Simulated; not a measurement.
# SnSe (GeS type): the structure under pressure, part 3 of 4

Aim: for SnSe (GeS type), follow the structure under pressure.

DFT r2SCAN, scalar-relativistic, plane waves, PAW.

### 4 Cell and atoms relaxed at 7 GPa

It takes the final geometry of step 3.

File input.yaml:

```yaml
crystal:
  lattice:
    - [11.2155247204, 0.0, 0.0]
    - [0.0, 4.0707365417, 0.0]
    - [0.0, 0.0, 4.3223748229]
  atoms:
    - { symbol: Sn, position: [0.1148062391, 0.25, 0.9085662709] }
    - { symbol: Sn, position: [0.8851937609, 0.75, 0.0914337291] }
    - { symbol: Sn, position: [0.3851937609, 0.75, 0.4085662709] }
    - { symbol: Sn, position: [0.6148062391, 0.25, 0.5914337291] }
    - { symbol: Se, position: [0.8559150147, 0.25, 0.5168451577] }
    - { symbol: Se, position: [0.1440849853, 0.75, 0.4831548423] }
    - { symbol: Se, position: [0.6440849853, 0.75, 0.0168451577] }
    - { symbol: Se, position: [0.3559150147, 0.25, 0.9831548423] }
scf:
  occupations: { method: gaussian, width: 0.03 }
output:
  forces: true
  stress: true
  eigenvalues: true
hamiltonian:
  xc: r2scan
basis:
  ecutwfc: 500
kpoints:
  mp_grid: { grid: [4, 12, 12] }
relax:
  f_tol: 0.002
  max_steps: 60
  cell: { stress_tol: 0.02, p_target: 7 }
```

Run with:

```console
$ dft run input.yaml --threads 3 --pin off --max-ram 8192MiB --backend cpu --events-out ev --progress --plain --runs-dir out
```

Standard output:

```text
Warning: RAYON_NUM_THREADS=3 ignored (pool sized by the plan → 3); use --threads N
[... 10 set-up lines as earlier in the session ...]
Crystal: 8 atoms, lattice volume = 197.340 Å³
Basis set: ecut = 500 eV, 5005 PW (Γ), exchange–correlation on 360×120×128 points (64 copies of the dense FFT grid, shifted against one another)
Bands: 72, of which v1, the nominal top of the filled ones, is band 60 counted from 1 (59 counted from 0)
[... 1 set-up line as earlier in the session ...]
Space group: Pnma (ITA 62), of the structure as read, at distance tolerance 5.8e-5 Å
k-points: 147 of 576
[... 10 set-up lines as earlier in the session ...]
SCF iter   1: F=—  HF=-46070.260152 eV  |F-HF|=—  |Δ(HF+E_count)|=         —  Δρ=5.48e-3  dr2=6.45e-2  dr2_τ=1.71e-2  ethr=1.77e-3  ⟨swp⟩=6.4  Hψ=39761  notcnv=0  defer=103
preconditioner: auto → Resta (q_TF=auto, 2.511 Å⁻¹)  ε∞=2.8  [insulator: Δε(μ)=0.455 eV  Ē_g=17.804 eV  σ=0.030 eV  W_gap=1.00  n_scr=56 (ndim 8)  ℏωp=23.6 eV  f_vac=0.000  D(μ)=0.00/eV (n_scr^D=0)  ε∞_Penn≈2.8]
SCF iter   2: F=—  HF=-46070.330529 eV  |F-HF|=—  |Δ(HF+E_count)|=   7.04e-2  Δρ=2.82e-3  dr2=1.56e-2  dr2_τ=3.24e-4  ethr=5.38e-5  ⟨swp⟩=2.0  Hψ=21952  notcnv=0  defer=837
SCF iter   3: F=—  HF=-46070.332122 eV  |F-HF|=—  |Δ(HF+E_count)|=   1.59e-3  Δρ=9.26e-4  dr2=1.29e-3  dr2_τ=3.24e-5  ethr=1.30e-5  ⟨swp⟩=2.3  Hψ=15006  notcnv=0  defer=837
SCF iter   4: F=—  HF=-46070.332657 eV  |F-HF|=—  |Δ(HF+E_count)|=   5.35e-4  Δρ=2.62e-4  dr2=1.05e-4  dr2_τ=2.40e-6  ethr=1.07e-6  ⟨swp⟩=3.0  Hψ=18568  notcnv=0  defer=837
SCF iter   5: F=—  HF=-46070.332719 eV  |F-HF|=—  |Δ(HF+E_count)|=   6.24e-5  Δρ=6.71e-5  dr2=1.33e-5  dr2_τ=3.79e-7  ethr=8.76e-8  ⟨swp⟩=2.0  Hψ=12182  notcnv=0  defer=837
SCF iter   6: F=—  HF=-46070.332773 eV  |F-HF|=—  |Δ(HF+E_count)|=   5.40e-5  Δρ=2.03e-5  dr2=7.25e-7  dr2_τ=1.30e-8  ethr=1.11e-8  ⟨swp⟩=2.8  Hψ=14991  notcnv=0  defer=837
SCF iter   7: F=-46070.332774 eV  HF=-46070.332774 eV  |F-HF|=8.10e-9  |Δ(HF+E_count)|=   5.94e-7  Δρ=4.62e-6  dr2=4.73e-8  dr2_τ=1.68e-9  ethr=8.33e-11  ⟨swp⟩=10.6  Hψ=54181  notcnv=0
SCF 1 converged in 7 iterations: F = -46070.332774 eV  dr2 = 4.73e-8
relax step   1: F+E_penalty+E_count = -46070.33277393 eV  Δ(F+E_penalty+E_count) = +0.000e0 eV  max|allowed force component| = 9.790e-5 eV/Å  Δτ_max = 0.0000 Å  P = +4.998 GPa  Ω = 197.340 Å³  (7 SCF iters, dr2 threshold 1.00e-7 eV, accepted)
Crystal: 8 atoms, lattice volume = 178.324 Å³
Basis set: ecut = 500 eV, 4523 PW (Γ), exchange–correlation on 360×120×128 points (64 copies of the dense FFT grid, shifted against one another)
[... 2 set-up lines as earlier in the session ...]
iter 1 solved again at ethr=8.01e-5 eV; its pass at ethr=3.10e-3 eV (dr2=9.61e-2 eV) is discarded
SCF iter   1: F=—  HF=-46068.791478 eV  |F-HF|=—  |Δ(HF+E_count)|=         —  Δρ=5.96e-3  dr2=9.78e-2  dr2_τ=4.43e-1  ethr=8.01e-5  ⟨swp⟩=2.8  Hψ=50996  notcnv=0
preconditioner: auto → Resta (q_TF=auto, 2.554 Å⁻¹)  ε∞=2.9  [insulator: Δε(μ)=0.054 eV  Ē_g=18.219 eV  σ=0.030 eV  W_gap=0.58  n_scr=56 (ndim 8)  ℏωp=24.9 eV  f_vac=0.000  D(μ)=0.18/eV (n_scr^D=0)  ε∞_Penn≈2.9]
SCF iter   2: F=—  HF=-46069.313828 eV  |F-HF|=—  |Δ(HF+E_count)|=   5.22e-1  Δρ=2.87e-3  dr2=1.03e-2  dr2_τ=6.45e-4  ethr=8.01e-5  ⟨swp⟩=3.3  Hψ=20079  notcnv=0
preconditioner: auto → Kerker (q_TF=auto, 2.554 Å⁻¹)  [metal: Δε(μ)=0.036 eV  Ē_g=18.179 eV  σ=0.030 eV  W_gap=0.49  n_scr=56 (ndim 8)  ℏωp=24.9 eV  f_vac=0.000  D(μ)=0.22/eV (n_scr^D=0)]
SCF iter   3: F=—  HF=-46069.316153 eV  |F-HF|=—  |Δ(HF+E_count)|=   2.33e-3  Δρ=1.50e-3  dr2=3.19e-3  dr2_τ=8.15e-5  ethr=8.61e-6  ⟨swp⟩=2.8  Hψ=19969  notcnv=0  defer=159
SCF iter   4: F=—  HF=-46069.317290 eV  |F-HF|=—  |Δ(HF+E_count)|=   1.14e-3  Δρ=3.58e-4  dr2=3.13e-4  dr2_τ=6.85e-6  ethr=2.66e-6  ⟨swp⟩=3.0  Hψ=20844  notcnv=0  defer=159
SCF iter   5: F=—  HF=-46069.317345 eV  |F-HF|=—  |Δ(HF+E_count)|=   5.47e-5  Δρ=1.68e-4  dr2=6.13e-5  dr2_τ=5.88e-7  ethr=2.61e-7  ⟨swp⟩=2.0  Hψ=19245  notcnv=0  defer=159
SCF iter   6: F=—  HF=-46069.317360 eV  |F-HF|=—  |Δ(HF+E_count)|=   1.58e-5  Δρ=4.64e-5  dr2=4.53e-6  dr2_τ=6.38e-8  ethr=5.11e-8  ⟨swp⟩=2.0  Hψ=16305  notcnv=0  defer=159
SCF iter   7: F=-46069.317362 eV  HF=-46069.317362 eV  |F-HF|=1.42e-7  |Δ(HF+E_count)|=   1.35e-6  Δρ=1.60e-5  dr2=3.62e-7  dr2_τ=1.21e-8  ethr=6.67e-10  ⟨swp⟩=7.6  Hψ=44811  notcnv=0
SCF 2 converged in 7 iterations: F = -46069.317362 eV  dr2 = 3.62e-7
relax step   2: F+E_penalty+E_count = -46069.31736197 eV  Δ(F+E_penalty+E_count) = +1.015e0 eV  max|allowed force component| = 2.314e-1 eV/Å  Δτ_max = 0.0887 Å  P = +12.256 GPa  Ω = 178.324 Å³  energy of the carried Pulay correction = +8.697e-4 eV  (7 SCF iters, dr2 threshold 8.00e-7 eV, rejected (line search))
Crystal: 8 atoms, lattice volume = 191.889 Å³
Basis set: ecut = 500 eV, 4877 PW (Γ), exchange–correlation on 360×120×128 points (64 copies of the dense FFT grid, shifted against one another)
iter 1 solved again at ethr=1.38e-4 eV; its pass at ethr=3.10e-3 eV (dr2=1.65e-1 eV) is discarded
SCF iter   1: F=—  HF=-46069.501967 eV  |F-HF|=—  |Δ(HF+E_count)|=         —  Δρ=6.52e-3  dr2=1.65e-1  dr2_τ=3.25e-1  ethr=1.38e-4  ⟨swp⟩=2.8  Hψ=51203  notcnv=0
preconditioner: auto → Resta (q_TF=auto, 2.523 Å⁻¹)  ε∞=2.8  [insulator: Δε(μ)=0.290 eV  Ē_g=17.907 eV  σ=0.030 eV  W_gap=1.00  n_scr=56 (ndim 8)  ℏωp=24.0 eV  f_vac=0.002  D(μ)=0.00/eV (n_scr^D=0)  ε∞_Penn≈2.8]
SCF iter   2: F=—  HF=-46070.133362 eV  |F-HF|=—  |Δ(HF+E_count)|=   6.31e-1  Δρ=2.64e-3  dr2=1.31e-2  dr2_τ=1.31e-3  ethr=1.38e-4  ⟨swp⟩=3.9  Hψ=20464  notcnv=0
SCF iter   3: F=—  HF=-46070.133224 eV  |F-HF|=—  |Δ(HF+E_count)|=   1.38e-4  Δρ=1.65e-3  dr2=3.44e-3  dr2_τ=5.25e-5  ethr=1.09e-5  ⟨swp⟩=3.0  Hψ=21431  notcnv=0  defer=309
SCF iter   4: F=—  HF=-46070.134524 eV  |F-HF|=—  |Δ(HF+E_count)|=   1.30e-3  Δρ=3.00e-4  dr2=1.92e-4  dr2_τ=9.86e-6  ethr=2.86e-6  ⟨swp⟩=3.0  Hψ=20545  notcnv=0  defer=309
SCF iter   5: F=—  HF=-46070.134550 eV  |F-HF|=—  |Δ(HF+E_count)|=   2.60e-5  Δρ=1.61e-4  dr2=1.01e-4  dr2_τ=1.21e-6  ethr=1.60e-7  ⟨swp⟩=2.0  Hψ=19094  notcnv=0  defer=309
SCF iter   6: F=—  HF=-46070.134530 eV  |F-HF|=—  |Δ(HF+E_count)|=   1.92e-5  Δρ=4.56e-5  dr2=9.13e-6  dr2_τ=1.34e-7  ethr=8.41e-8  ⟨swp⟩=2.0  Hψ=12156  notcnv=0  defer=309
SCF iter   7: F=—  HF=-46070.134582 eV  |F-HF|=—  |Δ(HF+E_count)|=   5.12e-5  Δρ=1.33e-5  dr2=6.77e-7  dr2_τ=1.22e-8  ethr=7.60e-9  ⟨swp⟩=2.0  Hψ=12607  notcnv=0  defer=309
SCF iter   8: F=—  HF=-46070.134582 eV  |F-HF|=—  |Δ(HF+E_count)|=   2.17e-8  Δρ=3.39e-6  dr2=3.08e-8  dr2_τ=1.28e-9  ethr=5.64e-10  ⟨swp⟩=2.0  Hψ=16154  notcnv=0  defer=309
SCF iter   9: F=—  HF=-46070.134582 eV  |F-HF|=—  |Δ(HF+E_count)|=   2.95e-9  Δρ=8.15e-7  dr2=1.71e-9  dr2_τ=5.84e-11  ethr=2.57e-11  ⟨swp⟩=2.0  Hψ=19094  notcnv=0  defer=309
SCF iter  10: F=—  HF=-46070.134582 eV  |F-HF|=—  |Δ(HF+E_count)|=  7.06e-10  Δρ=1.80e-7  dr2=6.92e-11  dr2_τ=1.54e-12  ethr=1.43e-12  ⟨swp⟩=2.0  Hψ=16154  notcnv=0  defer=309
SCF iter  11: F=-46070.134582 eV  HF=-46070.134582 eV  |F-HF|=1.46e-11  |Δ(HF+E_count)|=  2.18e-11  Δρ=4.07e-8  dr2=3.03e-12  dr2_τ=9.02e-14  ethr=1.00e-12  ⟨swp⟩=7.9  Hψ=49926  notcnv=0
the search or the solves at the SCF's close seem to have found levels that the self-consistency loop had missed (the run counts 1). By its estimate they hold under 1e-12 electrons; where the run keeps them, the occupations were computed again with them
SCF 3 converged in 11 iterations: F = -46070.134582 eV  dr2 = 3.03e-12
relax step   3: F+E_penalty+E_count = -46070.13458169 eV  Δ(F+E_penalty+E_count) = +1.982e-1 eV  max|allowed force component| = 2.298e-2 eV/Å  Δτ_max = 0.0158 Å  P = +6.759 GPa  Ω = 191.889 Å³  energy of the carried Pulay correction = +2.397e-4 eV  (11 SCF iters, accepted)
[... 11 lines left out ...]
relax step   4: F+E_penalty+E_count = -46070.08843874 eV  Δ(F+E_penalty+E_count) = +4.614e-2 eV  max|allowed force component| = 4.053e-2 eV/Å  Δτ_max = 0.0228 Å  P = +7.075 GPa  Ω = 190.802 Å³  energy of the carried Pulay correction = +2.890e-4 eV  (6 SCF iters, dr2 threshold 2.26e-7 eV, accepted)
[... 13 lines left out ...]
relax step   5: F+E_penalty+E_count = -46070.08524018 eV  Δ(F+E_penalty+E_count) = +3.199e-3 eV  max|allowed force component| = 1.501e-2 eV/Å  Δτ_max = 0.0213 Å  P = +7.044 GPa  Ω = 190.686 Å³  energy of the carried Pulay correction = +2.935e-4 eV  (7 SCF iters, dr2 threshold 1.03e-7 eV, accepted)
[... 9 lines left out ...]
relax step   6: F+E_penalty+E_count = -46070.08612964 eV  Δ(F+E_penalty+E_count) = -8.895e-4 eV  max|allowed force component| = 4.023e-3 eV/Å  Δτ_max = 0.0041 Å  P = +7.004 GPa  Ω = 190.702 Å³  energy of the carried Pulay correction = +2.928e-4 eV  (5 SCF iters, dr2 threshold 3.12e-8 eV, accepted)
[... 9 lines left out ...]
relax step   7: F+E_penalty+E_count = -46070.08520561 eV  Δ(F+E_penalty+E_count) = +9.240e-4 eV  max|allowed force component| = 3.241e-4 eV/Å  Δτ_max = 0.0037 Å  P = +7.000 GPa  Ω = 190.680 Å³  energy of the carried Pulay correction = +2.939e-4 eV  (6 SCF iters, dr2 threshold 4.01e-9 eV, accepted)
[... 1 set-up line as earlier in the session ...]
iter 1 solved again at ethr=1.57e-7 eV; its pass at ethr=3.10e-3 eV (dr2=1.88e-4 eV) is discarded
SCF iter   1: F=—  HF=-46070.084902 eV  |F-HF|=—  |Δ(HF+E_count)|=         —  Δρ=1.08e-5  dr2=2.19e-8  dr2_τ=1.16e-7  ethr=1.57e-7  ⟨swp⟩=3.0  Hψ=65627  notcnv=0
eigensolver tolerance schedule: the retry pair's looser diagonalisation over-reported the residual by 8606.30 of it (diagonalisation noise at 0.77 of the residual, at the tolerance the schedule requests for it); recorded, not acted on — ethr = c·dr2/N_el stays at c = 1.0e-1
preconditioner: auto → Resta (q_TF=auto, 2.526 Å⁻¹)  ε∞=2.8  [insulator: Δε(μ)=0.181 eV  Ē_g=17.926 eV  σ=0.030 eV  W_gap=1.00  n_scr=56 (ndim 8)  ℏωp=24.1 eV  f_vac=0.001  D(μ)=0.00/eV (n_scr^D=0)  ε∞_Penn≈2.8]
SCF iter   2: F=—  HF=-46070.084954 eV  |F-HF|=—  |Δ(HF+E_count)|=   5.24e-5  Δρ=5.70e-6  dr2=6.77e-9  dr2_τ=5.09e-9  ethr=1.82e-11  ⟨swp⟩=3.2  Hψ=23186  notcnv=0
SCF iter   3: F=—  HF=-46070.084954 eV  |F-HF|=—  |Δ(HF+E_count)|=   7.30e-8  Δρ=9.57e-7  dr2=1.42e-9  dr2_τ=2.28e-10  ethr=5.64e-12  ⟨swp⟩=2.0  Hψ=16464  notcnv=0
SCF iter   4: F=—  HF=-46070.084954 eV  |F-HF|=—  |Δ(HF+E_count)|=  8.73e-11  Δρ=3.47e-7  dr2=1.11e-10  dr2_τ=1.14e-11  ethr=1.18e-12  ⟨swp⟩=2.0  Hψ=16464  notcnv=0
SCF iter   5: F=—  HF=-46070.084954 eV  |F-HF|=—  |Δ(HF+E_count)|=  1.09e-10  Δρ=8.67e-8  dr2=1.93e-11  dr2_τ=9.62e-13  ethr=1.00e-12  ⟨swp⟩=1.0  Hψ=10584  notcnv=0
SCF iter   6: F=-46070.084954 eV  HF=-46070.084954 eV  |F-HF|=0.00e0  |Δ(HF+E_count)|=  7.28e-12  Δρ=3.45e-8  dr2=1.59e-12  dr2_τ=7.04e-14  ethr=1.00e-12  ⟨swp⟩=5.9  Hψ=41337  notcnv=0
SCF 8 converged in 6 iterations: F = -46070.084954 eV  dr2 = 1.59e-12
relax step   8: F+E_penalty+E_count = -46070.08495420 eV  Δ(F+E_penalty+E_count) = +2.514e-4 eV  max|allowed force component| = 3.312e-4 eV/Å  Δτ_max = 0.0000 Å  P = +6.998 GPa  Ω = 190.680 Å³  stress off target by 4.05e-3 GPa  SCF on the basis re-selected at this cell (its energy is not comparable with the rows above)  (6 SCF iters)
basis re-selected at this cell: Δ(F+E_penalty+E_count) = +2.514e-4 eV, ΔP = -0.002 GPa vs the last step (what re-selecting the basis moved, of the pressure what is left beyond the Pulay correction that the steps carried, after the strain that the cell walked since its last selection, with what the two solves' SCF thresholds leave and, on support functions, any second-order correction that the steps lacked; it is no measure of the basis error at this ecutwfc). This SCF's stress stands 4.05e-3 GPa from its target on what of the cell is left free (relax.cell.stress_tol is 2.00e-2 GPa) and its largest allowed force component is 3.31e-4 eV/Å (relax.f_tol is 2.00e-3 eV/Å): within both
SCF converged after 6 iterations
Free energy (F): -46070.084954 eV
Harris-Foulkes:  -46070.084954 eV  (|F-HF|=0.00e0)
Internal energy: -46070.084954 eV  (E = F + TS)
E sigma→0 (E₀):  -46070.084954 eV
Fermi energy:    11.034359 eV
--- Per-component energies (eV) ---
  E_band       = -1782.741604
  E_kinetic    = 1227.801077
  E_local      = -12367.890328  (includes V_loc(G=0)·N_el)
  E_nonlocal   = -2514.312799
  E_hartree    = 6642.437431
  E_xc         = -1901.178026
  E_vxc        = -851.005477  (∫ρ·V_xc dr)
  E_paw        = -24325.519461  (= ΣΔE_a)
  E_vpaw       = -608.832546  (= ΣTr[D̂ρ^β])
  E_aug_tail   = -0.000828  (compensation charges beyond the density's cutoff)
  E_vtau       = 46.624439  (kinetic-family band-sum trace: ∫τ·v_τ [+ j·A + Jᵃ·Aᵃ] dr)
  E_ewald      = -12827.304218
  E_core_change = -4.117802  (= ΣΔE_core)
  E_smearing   = -0.000000  (= −TS)
  E_closure    = -0.000000  (closes the sum)
  Σ components = -46070.084954   (vs F -46070.084954, Δ=0.00e0)
--- Forces (eV/Å), atoms counted from 1 ---
  atom   1  Sn     0.00018550     0.00000000     0.00033122
  atom   2  Sn    -0.00018550    -0.00000000    -0.00033122
  atom   3  Sn    -0.00018550     0.00000000     0.00033122
  atom   4  Sn     0.00018550    -0.00000000    -0.00033122
  atom   5  Se    -0.00026125     0.00000000    -0.00001942
  atom   6  Se     0.00026125    -0.00000000     0.00001942
  atom   7  Se     0.00026125     0.00000000    -0.00001942
  atom   8  Se    -0.00026125    -0.00000000     0.00001942
  max |Σ_I F_I| component: 9.22e-19 eV/Å
--- Stress (GPa, compression-positive) ---
        6.995946      -0.000000       0.000000
       -0.000000       6.999520      -0.000000
        0.000000      -0.000000       6.998853
  P = ⅓ Tr σ = 6.9981 GPa (69.981 kbar)
--- Band table (eV; the first three rows and the last of 147) ---
  k-point 0: bands = ["-37.7911", "-37.7910", "-37.7909", "-37.7908", "-37.7876", "-37.7875", "-37.7873", "-37.7872", "-37.7751", "-37.7748", "-37.7748", "-37.7746", "-37.7699", "-37.7696", "-37.7696", "-37.7693", "-37.7660", "-37.7658", "-37.7655", "-37.7654", "-11.5934", "-11.5690", "-11.5677", "-11.5642", "-11.5614", "-11.5550", "-11.5523", "-11.5504", "-11.5408", "-11.5387", "-11.5335", "-11.5332", "-11.5185", "-11.5104", "-11.4968", "-11.4833", "-11.4771", "-11.4666", "-11.4440", "-11.4318", "-4.4347", "-3.9536", "-3.1764", "-2.4295", "2.9290", "4.2941", "4.4588", "5.6568", "5.7199", "6.5331", "6.5985", "6.8001", "7.2492", "7.3191", "7.8020", "8.3921", "8.6985", "9.2584", "9.7887", "10.0489", "11.1235", "14.0209", "14.1668", "14.1760", "14.3821", "14.4208", "15.4806", "15.5165", "15.6966", "16.2195", "16.5499", "17.1477"]
  k-point 1: bands = ["-37.7911", "-37.7910", "-37.7909", "-37.7908", "-37.7876", "-37.7875", "-37.7873", "-37.7872", "-37.7750", "-37.7748", "-37.7748", "-37.7746", "-37.7699", "-37.7696", "-37.7696", "-37.7693", "-37.7659", "-37.7658", "-37.7655", "-37.7654", "-11.5926", "-11.5679", "-11.5678", "-11.5642", "-11.5608", "-11.5563", "-11.5519", "-11.5510", "-11.5404", "-11.5391", "-11.5342", "-11.5318", "-11.5179", "-11.5107", "-11.4967", "-11.4836", "-11.4769", "-11.4669", "-11.4438", "-11.4320", "-4.3954", "-3.9180", "-3.1611", "-2.4332", "2.7474", "4.2685", "4.3198", "5.1971", "5.6442", "6.5629", "6.6555", "7.0745", "7.3006", "7.7567", "7.8471", "8.3928", "8.7267", "9.4621", "9.7106", "10.0575", "11.1487", "13.7934", "14.1026", "14.1556", "14.2375", "14.4646", "15.2638", "15.6135", "15.6564", "15.9178", "16.5263", "16.7778"]
  k-point 2: bands = ["-37.7911", "-37.7910", "-37.7909", "-37.7908", "-37.7876", "-37.7875", "-37.7873", "-37.7872", "-37.7750", "-37.7748", "-37.7748", "-37.7746", "-37.7699", "-37.7696", "-37.7696", "-37.7693", "-37.7659", "-37.7658", "-37.7655", "-37.7654", "-11.5904", "-11.5682", "-11.5651", "-11.5642", "-11.5590", "-11.5589", "-11.5527", "-11.5516", "-11.5404", "-11.5388", "-11.5360", "-11.5285", "-11.5166", "-11.5115", "-11.4964", "-11.4843", "-11.4764", "-11.4677", "-11.4431", "-11.4326", "-4.2800", "-3.8136", "-3.1236", "-2.4504", "2.3318", "3.9323", "3.9799", "4.8335", "5.2622", "6.7969", "6.8234", "7.4510", "7.5605", "7.9740", "8.2544", "8.7782", "8.8002", "9.4836", "9.9091", "10.0466", "11.3030", "13.0949", "13.4599", "14.0609", "14.3199", "14.5624", "14.6682", "15.2512", "15.6905", "15.8249", "16.3851", "16.4149"]
  k-point 146: bands = ["-37.7910", "-37.7910", "-37.7910", "-37.7910", "-37.7872", "-37.7872", "-37.7872", "-37.7872", "-37.7747", "-37.7747", "-37.7747", "-37.7747", "-37.7696", "-37.7696", "-37.7696", "-37.7696", "-37.7656", "-37.7656", "-37.7656", "-37.7656", "-11.5924", "-11.5924", "-11.5924", "-11.5924", "-11.5531", "-11.5531", "-11.5531", "-11.5531", "-11.5264", "-11.5264", "-11.5264", "-11.5264", "-11.4902", "-11.4902", "-11.4902", "-11.4902", "-11.4603", "-11.4603", "-11.4603", "-11.4603", "-2.6617", "-2.6617", "-2.6617", "-2.6617", "3.4313", "3.4313", "3.4313", "3.4313", "5.2092", "5.2092", "5.2092", "5.2092", "6.0813", "6.0813", "6.0813", "6.0813", "8.7868", "8.7868", "8.7868", "8.7868", "13.1926", "13.1926", "13.1926", "13.1926", "16.2289", "16.2289", "16.2289", "16.2289", "18.1377", "18.1377", "18.1377", "18.1377"]
--- Relaxed structure (7 steps of the walk, 6 accepted, 1 SCFs on fresh bases) ---
  F+E_penalty+E_count = -46070.08495420 eV   max|allowed force component| = 3.312e-4 eV/Å   (the final SCF, on the basis selected at the relaxed cell)
  cell:  # Å, volume = 190.6797 Å³
    - [11.117473511431031, 1.2985693443468347e-32, -5.936198197650082e-33]
    - [4.3091145604356e-33, 4.047486584274161, -1.0099574386439479e-33]
    - [-2.287763994367262e-33, -1.072389372359654e-33, 4.237530532487064]
  atoms:
    - { symbol: Sn, position: [0.11439954217130768, 0.25, 0.9215920026688371] }
    - { symbol: Sn, position: [0.8856004578286921, 0.7499999999999999, 0.07840799733116277] }
    - { symbol: Sn, position: [0.3856004578286924, 0.7499999999999999, 0.4215920026688372] }
    - { symbol: Sn, position: [0.6143995421713077, 0.25, 0.5784079973311627] }
    - { symbol: Se, position: [0.8567096615710137, 0.25, 0.5163179248257092] }
    - { symbol: Se, position: [0.14329033842898614, 0.7499999999999999, 0.48368207517429057] }
    - { symbol: Se, position: [0.6432903384289862, 0.7499999999999999, 0.016317924825709252] }
    - { symbol: Se, position: [0.3567096615710138, 0.25, 0.9836820751742907] }
```

It took 13 min on 3 threads of Arm Neoverse V2, shared host; peak memory 2.2 GiB.

The steps of the relaxation:

```
step  E - E(step 1) (eV/cell)  largest force component (eV/Å)  pressure (GPa)  volume (Å³)
   1                   0.0000                          0.0001            5.00       197.34
   2                   1.0154                          0.2314           12.26       178.32
   3                   0.1982                          0.0230            6.76       191.89
   4                   0.2443                          0.0405            7.08       190.80
   5                   0.2475                          0.0150            7.04       190.69
   6                   0.2466                          0.0040            7.00       190.70
   7                   0.2476                          0.0003            7.00       190.68
   8                   0.2478                          0.0003            7.00       190.68
```

Step 1 is the start. Step 8 repeats the geometry before it on a plane-wave basis chosen anew for that cell, so its energy need not be comparable with the rows above. Step 2 was tried and not accepted.

«Before» is this run's own start.

|  | before | after | change |
| --- | --- | --- | --- |
| a (Å) | 11.216 | 11.117 | -0.9 % |
| b (Å) | 4.071 | 4.047 | -0.6 % |
| c (Å) | 4.322 | 4.238 | -2.0 % |
| volume (Å³/atom) | 24.67 | 23.83 | -3.4 % |
| shortest distance (Å) | 2.723 | 2.707 | -0.6 % |
| space group (0.01 Å) | Pnma | Pnma | same |

The run keeps the 8 symmetry operations of the start, so it could not have lowered the symmetry.

(Part 3 of 4 ends here.)
